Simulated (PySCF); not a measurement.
**HS (SMILES [SH]): U-r2SCAN/6-31G(d) (spherical functions)**

What is the vertical doublet–quartet gap of HS at U-r2SCAN/6-31G* (spherical functions)? 

The results are computed with PySCF 2.14.0.

12 further runs of the same task are left out: 1 that didn't finish, 11 set aside as unsound or not needed.

**Experimental background.**

HS is a diatomic radical with a single S–H σ bond and an unpaired electron in a π orbital that is essentially a sulfur 3p lone-pair orbital. All values here are taken from reference works.

The ground-state bond length is 1.341 Å [9], in line with the usual equilibrium distance. The harmonic frequency of the same state is 2697.0 cm⁻¹ [9]; this is an older value, and later measurements run from about the same figure to some 15 cm⁻¹ above it. The bond dissociation energy D₀ is given as 3.53 eV [8], which is low against the usual value of about 3.6 eV. As a D₀, it is smaller than the well depth of a calculated potential curve by the zero-point energy, about 0.17 eV.

The bond is only weakly polar, with a dipole moment of 0.758 D [7].

Removing an electron from the π shell takes 10.4219 ± 0.0004 eV [4]. Adding one fills that shell and gives closed-shell HS⁻; the electron affinity is listed as 2.319 ± 0.01 eV [5] and as 2.314 eV [6], a difference that lies within the uncertainty of the first.

For the gas-phase enthalpy of formation, the values are 143.0 ± 0.8 kJ/mol at 298 K [3], 138.5 ± 8 kJ/mol at 298 K [2] and 145 ± 20 kJ/mol [1]. They span 6.5 kJ/mol and agree within their uncertainties, the first being much the most tightly bounded.

Sources

[1] a printed reference work, on thermochemical and electrochemical data tables
[2] a printed reference work, on heats of formation of free radicals
[3] a printed reference work, on enthalpies of formation of free radicals
[4] a printed reference work, on ionisation energies of gas-phase atoms and small molecules
[5] a printed reference work, on electron affinities from negative-ion charge transfer reactions
[6] a printed reference work, on electron affinities and ionization of atoms and molecules
[7] a printed reference work, on electric dipole moments of small molecules
[8] a printed reference work, on spectroscopic constants of diatomic molecules
[9] a printed reference work, on ab initio calculations of small molecule properties

The runs below aren't set against these values.

## (1) The system as given

The species is HS (2 atoms), meant as a doublet with charge 0. SMILES: `[SH]`. Geometry: relaxed at PBE0-D4/def2-TZVP.

Bond lengths: S1–H2 1.346 Å.

## (2) A single-point energy at U-r2SCAN/6-31G(d) (spherical functions)

The input, job.py:

```python
from pyscf import gto, dft

mol = gto.Mole()
mol.atom = 'S 0.574560 -0.187810 0.295460; H -0.574560 0.187810 -0.295460'
mol.spin = 1
mol.verbose = 3
mol.charge = 0
mol.basis = '6-31g*'
mol.max_memory = 1860
mol.build()

mf = dft.UKS(mol, xc='r2scan')
mf.conv_tol = 1e-10
mf.grids.level = 5
mf.kernel()
if not mf.converged:
    mf = mf.newton().run(mf.mo_coeff, mf.mo_occ)

e_tot = mf.e_tot
print(f'total energy: {e_tot:.8f} hartree')
```

The run is started by

```sh
$ OMP_NUM_THREADS=1 python job.py
```

What it wrote:

```text
converged SCF energy = -398.688090426338  <S^2> = 0.75430474  2S+1 = 2.0043001
total energy: -398.68809043 hartree
```

Run time: 3.6 s. Hardware: 1 thread of AMD EPYC 7R43 (Zen 3), shared host; peak memory 0.19 GiB.

## (3) The quartet

The input, run.py:

```python
from pyscf import gto, dft

mol = gto.M(
    atom='S 0.574560 -0.187810 0.295460; H -0.574560 0.187810 -0.295460',
    verbose=3,
    max_memory=1860,
    spin=3,
    charge=0,
    basis='6-31g*',
)

myscf = dft.UKS(mol, xc='r2scan')
myscf.conv_tol = 1e-10
myscf.grids.level = 5
myscf.kernel()
if not myscf.converged:
    myscf = myscf.newton().run(myscf.mo_coeff, myscf.mo_occ)

e_tot = myscf.e_tot
print('E = %.10f Eh' % e_tot)
```

The run is started by

```sh
$ OMP_NUM_THREADS=1 python run.py
```

What it wrote:

```text
WARN: HOMO 0.0109921437622773 >= LUMO -0.277566635602883

WARN: HOMO -0.0252112249907512 >= LUMO -0.23712633666246

WARN: HOMO -0.0229312849215264 >= LUMO -0.209237802859621

WARN: HOMO -0.0252872883344906 >= LUMO -0.21111365466965

WARN: HOMO -0.0249096306067063 >= LUMO -0.210437037173683

WARN: HOMO -0.02486171300497 >= LUMO -0.210375910513247

WARN: HOMO -0.0248903387208277 >= LUMO -0.210395416612206

WARN: HOMO -0.0248893999791564 >= LUMO -0.210394459949859

WARN: HOMO -0.0248896163606001 >= LUMO -0.210394548693004

converged SCF energy = -398.469837448774  <S^2> = 3.7520038  2S+1 = 4.0010018
E = -398.4698374488 Eh
```

Run time: 3 s. Hardware: 1 thread of AMD EPYC 7R43 (Zen 3), shared host; peak memory 0.19 GiB.

## (4) Results

At U-r2SCAN/6-31G* (spherical functions):

```
                                        quantity          value
                           doublet: total energy  -398.68809 Eh
                          doublet: dipole moment         1.14 D
     doublet: HOMO energy (highest over α and β)       -6.30 eV
      doublet: LUMO energy (lowest over α and β)       -5.24 eV
                                   doublet: ⟨S²⟩          0.754
                           quartet: total energy  -398.46984 Eh
                          quartet: dipole moment         0.60 D
     quartet: HOMO energy (highest over α and β)       -0.68 eV
                                   quartet: ⟨S²⟩          3.752
vertical energy of the quartet above the doublet       5.939 eV
```

What this shows: At this shape the quartet lies 5.94 eV (573 kJ/mol) above the doublet.
